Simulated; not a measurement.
**GeH4: ladder of basis sets**

A script is to give a ladder of basis sets; the system is GeH4.

Computed with an electronic-structure code, driven from Python. The levels of theory stand in the script.

**What is known from experiment.**

All the values below are taken from reference works and serve as general checks on a calculation rather than fine tests.

The Ge-H bond length of the tetrahedral molecule is given as 1.5251 Å, from infrared and Raman spectroscopy [2], and as 1.527 Å [1]. The two differ by about 0.002 Å, so either can serve as the reference for a computed geometry.

The fundamentals from vibrational spectroscopy are ν1 (a1) at 2106 cm⁻¹, ν2 (e) at 930.9 cm⁻¹, ν3 (t2) at 2113.6 cm⁻¹ and ν4 (t2) at 819.3 cm⁻¹ [3]. The antisymmetric stretch is also listed at 2114 cm⁻¹ [1]. In these older values the two stretches lie about 8 cm⁻¹ apart; later high-resolution work puts them closer still, within roughly 1 cm⁻¹, so their order is a poor test of a harmonic calculation. Against a static calculation, zero-point motion lengthens the bond by roughly 0.01 Å, and anharmonicity lowers the stretching fundamentals by roughly 80 cm⁻¹ from their harmonic values.

Soft X-ray absorption shows Ge 3p excitation lines at 124.7 and 129.7 eV [4]. These compare with energies of core-excited states, not with ground-state orbital energies.

The ⁷³Ge NMR shift is −283.7 ppm relative to Me4Ge [5], probably measured in the liquid or in solution rather than in the gas, so it is only a rough guide for the free molecule; a computed counterpart needs the shielding of both molecules at the same level of theory.

Two energies call for caution. The proton affinity, for formation of GeH5⁺, is 166.2 kcal/mol from work of 1980 [6]; it is tied to the scale of its time, and the later scale is higher. The first ionisation potential is listed as 11.33 eV [6], an old onset value well above the adiabatic threshold of about 10.5 eV from later photoionisation work, and it is not a sound reference for an adiabatic calculation.

Sources

[1] a printed reference work, on XH stretching frequencies of simple hydrides
[2] a printed reference work, on gas-phase molecular structures, bond lengths and angles
[3] a printed reference work, on vibrational frequencies of small polyatomic molecules
[4] a printed reference work, on synchrotron absorption and photoionization spectroscopy of molecules
[5] a printed reference work, on NMR chemical shifts of germanium, tin and lead
[6] a printed reference work, on gas-phase ion energetics and ionization potentials

This is context; the session makes no direct comparison.

## 1. The system

Bond lengths: Ge1–H2 1.483 Å, Ge1–H3 1.483 Å, Ge1–H4 1.483 Å, Ge1–H5 1.483 Å. Angles: H2–Ge1–H3 109.4°, H2–Ge1–H4 109.4°, H2–Ge1–H5 109.6°, H3–Ge1–H4 109.4°, H3–Ge1–H5 109.5°, H4–Ge1–H5 109.6°.

The script holds or builds the structure itself.

## 2. The script

The input, basis.py:

```python
"""How the energy of GeH4 converges with the basis."""

import dft as az

GEOMETRY = """
Ge    0.00094    0.00110   -0.00050
H     1.10864   -0.73204    0.65786
H    -1.19637   -0.02948    0.87319
H    -0.31847   -0.64754   -1.29479
H     0.40527    1.40796   -0.23577
"""

mol = az.Crystal.molecule()
for line in GEOMETRY.strip().splitlines():
    symbol, *xyz = line.split()
    mol = mol.atom(symbol, [float(v) for v in xyz])

job = (
    mol.calculation()
    .functional("hf")
    .accuracy("medium")
    .scf(lower_state_search="standard")
)

energies = {}
for basis in ["def2-SVP", "def2-SVPD", "def2-TZVP", "def2-TZVPP"]:
    data = job.basis(gaussian=basis).run(threads=1, backend="cpu").report
    size = data["n_frozen"] + data["n_occupied"][0] + data["n_virtual"][0]
    energies[basis] = (data["reference_energy_ev"] / 27.211386246, data["free_energy_ev"] / 27.211386246)
    print(f"{basis:14s} {size:4d} orbitals  reference {energies[basis][0]:14.6f} Ha  total {energies[basis][1]:14.6f} Ha")

last = energies["def2-TZVPP"][1]
for basis, (_, total) in energies.items():
    print(f"{basis:14s} lies {27.211386 * (total - last):9.4f} eV above def2-TZVPP")
```

## 3. What the engine is handed

The package turns the script's settings into the engine's input (first run):

```yaml
crystal:
  periodic: [false, false, false]
  atoms:
    - { symbol: Ge, position_ang: [0.00094, 0.0011, -0.0005] }
    - { symbol: H, position_ang: [1.10864, -0.73204, 0.65786] }
    - { symbol: H, position_ang: [-1.19637, -0.02948, 0.87319] }
    - { symbol: H, position_ang: [-0.31847, -0.64754, -1.29479] }
    - { symbol: H, position_ang: [0.40527, 1.40796, -0.23577] }
accuracy: medium
basis:
  gaussian:
    orbitals: def2-SVP
hamiltonian:
  xc: hf
scf:
  lower_state_search: standard
```

## 4. Launch

The run is started by

```bash
> python basis.py
```

Log:

```text
def2-SVP         52 orbitals  reference   -2077.409877 Ha  total   -2077.409877 Ha
def2-SVPD        70 orbitals  reference   -2077.411006 Ha  total   -2077.411006 Ha
def2-TZVP        72 orbitals  reference   -2077.674161 Ha  total   -2077.674161 Ha
def2-TZVPP      104 orbitals  reference   -2077.674871 Ha  total   -2077.674871 Ha
def2-SVP       lies    7.2109 eV above def2-TZVPP
def2-SVPD      lies    7.1801 eV above def2-TZVPP
def2-TZVP      lies    0.0193 eV above def2-TZVPP
def2-TZVPP     lies    0.0000 eV above def2-TZVPP
```

It took 1.8 s on 1 thread of Arm Neoverse V2, shared host; peak memory 0.2 GiB.

## 5. What changed from run to run

The engine's inputs for the other runs:

Run 2, against run 1:

```diff
@@ -12 +12 @@
-    orbitals: def2-SVP
+    orbitals: def2-SVPD
```

Run 3, against run 1:

```diff
@@ -12 +12 @@
-    orbitals: def2-SVP
+    orbitals: def2-TZVP
```

Run 4, against run 1:

```diff
@@ -12 +12 @@
-    orbitals: def2-SVP
+    orbitals: def2-TZVPP
```

Lines on the test bed's own set-up are left out of the output.

## 6. Run by run

From the records of these 4 runs:

```tsv
run	basis	energy (eV)	SCF cycles	CPU time (s)
1	def2-SVP	-56529.2025	9	0.25
2	def2-SVPD	-56529.2333	12	0.32
3	def2-TZVP	-56536.3941	12	0.29
4	def2-TZVPP	-56536.4134	12	0.52
```

## 7. Summary of results

| quantity | value |
| --- | --- |
| runs compared | 4 |
| change of the total from set to set | -0.031, -7.161, -0.019 eV |

In words: Against def2-SVP: def2-SVPD -1.1 mHa, def2-TZVP -264.3 mHa and def2-TZVPP -265.0 mHa. The last step alone is -0.71 mHa (these two sets differ little on atoms other than hydrogen). The geometry is a force-field or estimated start, not a minimum of this method, and the last set is no limit. Much of the fall in a total is atomic energy, which cancels in bond and reaction energies.
